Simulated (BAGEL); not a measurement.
# GeF2 (SMILES [F][Ge][F]): a chain of runs

We compute the energy (HF/def2-SVP), then a structure relaxation (CASSCF(2,2)/def2-SVP) of GeF2. 

The results are computed with BAGEL 1.2.2.

2 further runs of the same task are left out: 1 that didn't finish, 1 set aside as unsound or not needed.

**What is known from experiment.**

Gas-phase and matrix data for the germanium difluoride molecule, GeF₂

All values here are compiled in reference works and describe the single GeF₂ molecule, not the solid difluoride. The structure is the best established part. Microwave spectroscopy of the gas gives an equilibrium Ge–F bond length of 1.7321 Å [3] and an equilibrium F–Ge–F angle of 97.17° [3] or 97.15° [4]. Being equilibrium parameters, they can be set directly beside a computed energy minimum. The electric dipole moment of the gas-phase molecule is 2.61 D [2].

The electronic origin T₀₀ of the lowest-lying ³B₁ state, measured from the ¹A₁ ground state by electronic spectroscopy of the gas, is 30582.7 cm⁻¹ [5]. It connects the vibrational ground levels of the two states and is neither a vertical excitation energy nor a difference between potential minima.

For the molecule held in a matrix, two sets of stretching wavenumbers are compiled. One places the symmetric stretch ν₁ at 692 cm⁻¹ and the antisymmetric stretch ν₃ at 663 cm⁻¹ [6]; the other has 685 and 655 cm⁻¹ [7]. The sets differ by 7 to 8 cm⁻¹, but in both the symmetric stretch is the higher of the two. The bend ν₂ is given as 263 cm⁻¹ [7], a value that may come from gas-phase work rather than from a matrix. Anharmonicity lowers the observed stretching fundamentals by roughly 1% relative to computed harmonic wavenumbers.

The enthalpy of formation of the gas from the elements at 298 K is −574 ± 20 kJ/mol [1]. An uncertainty of that size, about 0.2 eV per molecule, allows only a coarse check on computed energies.

Sources

[1] a printed reference work, on enthalpies of formation of free radicals
[2] a printed reference work, on electric dipole moments of small molecules
[3] a printed reference work, on gas-phase molecular structures, bond lengths and angles
[4] a printed reference work, on gas-phase structures of small inorganic molecules
[5] a printed reference work, on spectroscopy of triatomic heavy carbene analogs
[6] a printed reference work, on vibrational frequencies of triatomic metal halide molecules
[7] a printed reference work, on vibrational frequencies of triatomic metal halides

This is context; the session makes no direct comparison.

## (1) Starting point

The species is GeF2 (3 atoms), meant as a singlet with charge 0. SMILES: `[F][Ge][F]`. The Ge2–F3 distance was set to 2.617 Å, away from the relaxed value. At this shape a bond of the SMILES string is far longer than usual.

Bond lengths: F1–Ge2 1.745 Å. A long bond or contact: Ge2–F3 2.617 Å.

## (2) A single-point energy at HF/def2-SVP (density fitting with svp-jkfit) (run 1)

The input, input.json:

```json
{ "bagel": [

{
  "title": "molecule",
  "basis": "svp",
  "df_basis": "svp-jkfit",
  "geometry": [
    { "atom": "F", "xyz": [ -0.70096367, -3.61975905, -0.79263806 ] },
    { "atom": "Ge", "xyz": [  1.78100262, -2.09550596,  0.75259099 ] },
    { "atom": "F", "xyz": [  0.05215644,  2.51730417,  0.31010406 ] }
  ]
},
{ "title": "hf", "charge": 0 },
{ "title": "print", "file": "orbitals.molden", "orbitals": true }

]}
```

Launch:

```
$ BAGEL_NUM_THREADS=1 BAGEL input.json > input.out
```

What it wrote:

```text
* using 1 threads per process

  ===============================================================
  ===============================================================

  *** Geometry ***

  { "atom" : "F", "xyz" : [     -0.700964,     -3.619759,     -0.792638 ] },
  { "atom" : "Ge", "xyz" : [      1.781003,     -2.095506,      0.752591 ] },
  { "atom" : "F", "xyz" : [      0.052156,      2.517304,      0.310104 ] },

  Number of auxiliary basis functions:      420

  Since a DF basis is specified, we compute 2- and 3-index integrals:
    o Being stored without compression. Storage requirement is 0.012 GB

  Number of basis functions:       60
  Number of electrons      :       50

    * METHOD: MOLECULE                             0.09

  *** RHF ***

  === Nuclear Repulsion ===
   158.4738319522

      * DIIS with orbital gradients will be used.

  === RHF iteration (svp) ===
      0      -2273.43036333          0.02924899           0.03
      1      -2273.34444391          0.03744594           0.02
      2      -2273.75273444          0.00442973           0.02
      3      -2273.75950000          0.00189652           0.02
      4      -2273.76126984          0.00052191           0.02
      5      -2273.76167073          0.00021796           0.02
      6      -2273.76173519          0.00009763           0.02
      7      -2273.76174698          0.00003225           0.02
      8      -2273.76174776          0.00001985           0.03
      9      -2273.76174794          0.00000440           0.02
     10      -2273.76174796          0.00000244           0.02
     11      -2273.76174796          0.00000107           0.02
     12      -2273.76174796          0.00000039           0.02
     13      -2273.76174796          0.00000019           0.02
     14      -2273.76174796          0.00000011           0.02
     15      -2273.76174796          0.00000006           0.02
     16      -2273.76174796          0.00000002           0.02
     17      -2273.76174796          0.00000001           0.02
     18      -2273.76174796          0.00000000           0.02
    * SCF iteration converged.

    * Permanent dipole moment:
           (   -1.672662,     2.424964,    -0.655750) a.u.

    * METHOD: HF                                   0.54

    * METHOD: PRINT                                0.00

  ===============================================================
```

It took 0.9 s on 1 thread of Intel Xeon 6975P-C (Granite Rapids), shared host; peak memory 0.22 GiB.

## (3) A structure relaxation at CASSCF(2,2)/def2-SVP (density fitting with svp-jkfit, 2 states averaged, root 2) (run 2)

input.json: that of step 2 with these lines changed.

```diff
@@ -13,3 +13,20 @@
 { "title": "hf", "charge": 0 },
-{ "title": "print", "file": "orbitals.molden", "orbitals": true }
+{
+  "title": "optimize",
+  "target": 1,
+  "redundant": true,
+  "maxiter": 40,
+  "method": [
+    {
+      "title": "casscf",
+      "nstate": 2,
+      "nact": 2,
+      "nclosed": 24,
+      "charge": 0,
+      "active": [25, 27],
+      "maxiter": 200,
+      "natocc": true
+    }
+  ]
+}
```

Launch:

```
$ BAGEL_NUM_THREADS=1 BAGEL input.json > input.out
```

What it wrote:

```text
* using 1 threads per process

  ===============================================================
  ===============================================================

  *** Geometry ***

  { "atom" : "F", "xyz" : [     -0.700964,     -3.619759,     -0.792638 ] },
  { "atom" : "Ge", "xyz" : [      1.781003,     -2.095506,      0.752591 ] },
  { "atom" : "F", "xyz" : [      0.052156,      2.517304,      0.310104 ] },

  Number of auxiliary basis functions:      420

  Since a DF basis is specified, we compute 2- and 3-index integrals:
    o Being stored without compression. Storage requirement is 0.012 GB

  Number of basis functions:       60
  Number of electrons      :       50

    * METHOD: MOLECULE                             0.09

  *** RHF ***

  === Nuclear Repulsion ===
   158.4738319522

      * DIIS with orbital gradients will be used.

  === RHF iteration (svp) ===
      0      -2273.43036333          0.02924899           0.03
      1      -2273.34444391          0.03744594           0.02
      2      -2273.75273444          0.00442973           0.02
      3      -2273.75950000          0.00189652           0.02
      4      -2273.76126984          0.00052191           0.02
      5      -2273.76167073          0.00021796           0.02
      6      -2273.76173519          0.00009763           0.02
      7      -2273.76174698          0.00003225           0.02
      8      -2273.76174776          0.00001985           0.02
      9      -2273.76174794          0.00000440           0.02
     10      -2273.76174796          0.00000244           0.02
     11      -2273.76174796          0.00000107           0.02
     12      -2273.76174796          0.00000039           0.02
     13      -2273.76174796          0.00000019           0.02
     14      -2273.76174796          0.00000011           0.02
     15      -2273.76174796          0.00000006           0.02
     16      -2273.76174796          0.00000002           0.02
     17      -2273.76174796          0.00000001           0.02
     18      -2273.76174796          0.00000000           0.02
    * SCF iteration converged.

    * Permanent dipole moment:
           (   -1.672662,     2.424964,    -0.655750) a.u.

    * METHOD: HF                                   0.52

    o Connectivitiy analysis
       bond:       0     1     bond length    3.2972 bohr
  ERROR: EXCEPTION RAISED:  Internal coordinate transformation currently requires that we have only one molecule -- consider using "explicitbond".
```

It took 0.9 s on 1 thread of Intel Xeon 6975P-C (Granite Rapids), shared host; peak memory 0.22 GiB.

The job stopped with an error part of the way.

## (4) What came out

| quantity | value |
| --- | --- |
| run 1, HF/def2-SVP: total energy | -2273.76175 Eh |
| run 1, HF/def2-SVP: dipole moment | 7.67 D |
| run 1, HF/def2-SVP: HOMO energy | -11.14 eV |
| run 1, HF/def2-SVP: LUMO energy | -1.13 eV |
| run 1, HF/def2-SVP: HOMO–LUMO gap | 10.01 eV |
| run 2, CASSCF(2,2)/def2-SVP | no result (refused) |

**Reading.** One bond (run 1, HF/def2-SVP) is far stretched, which a spin-restricted single reference describes badly; a broken-symmetry solution may lie lower. 1 of the 2 runs did not end normally.
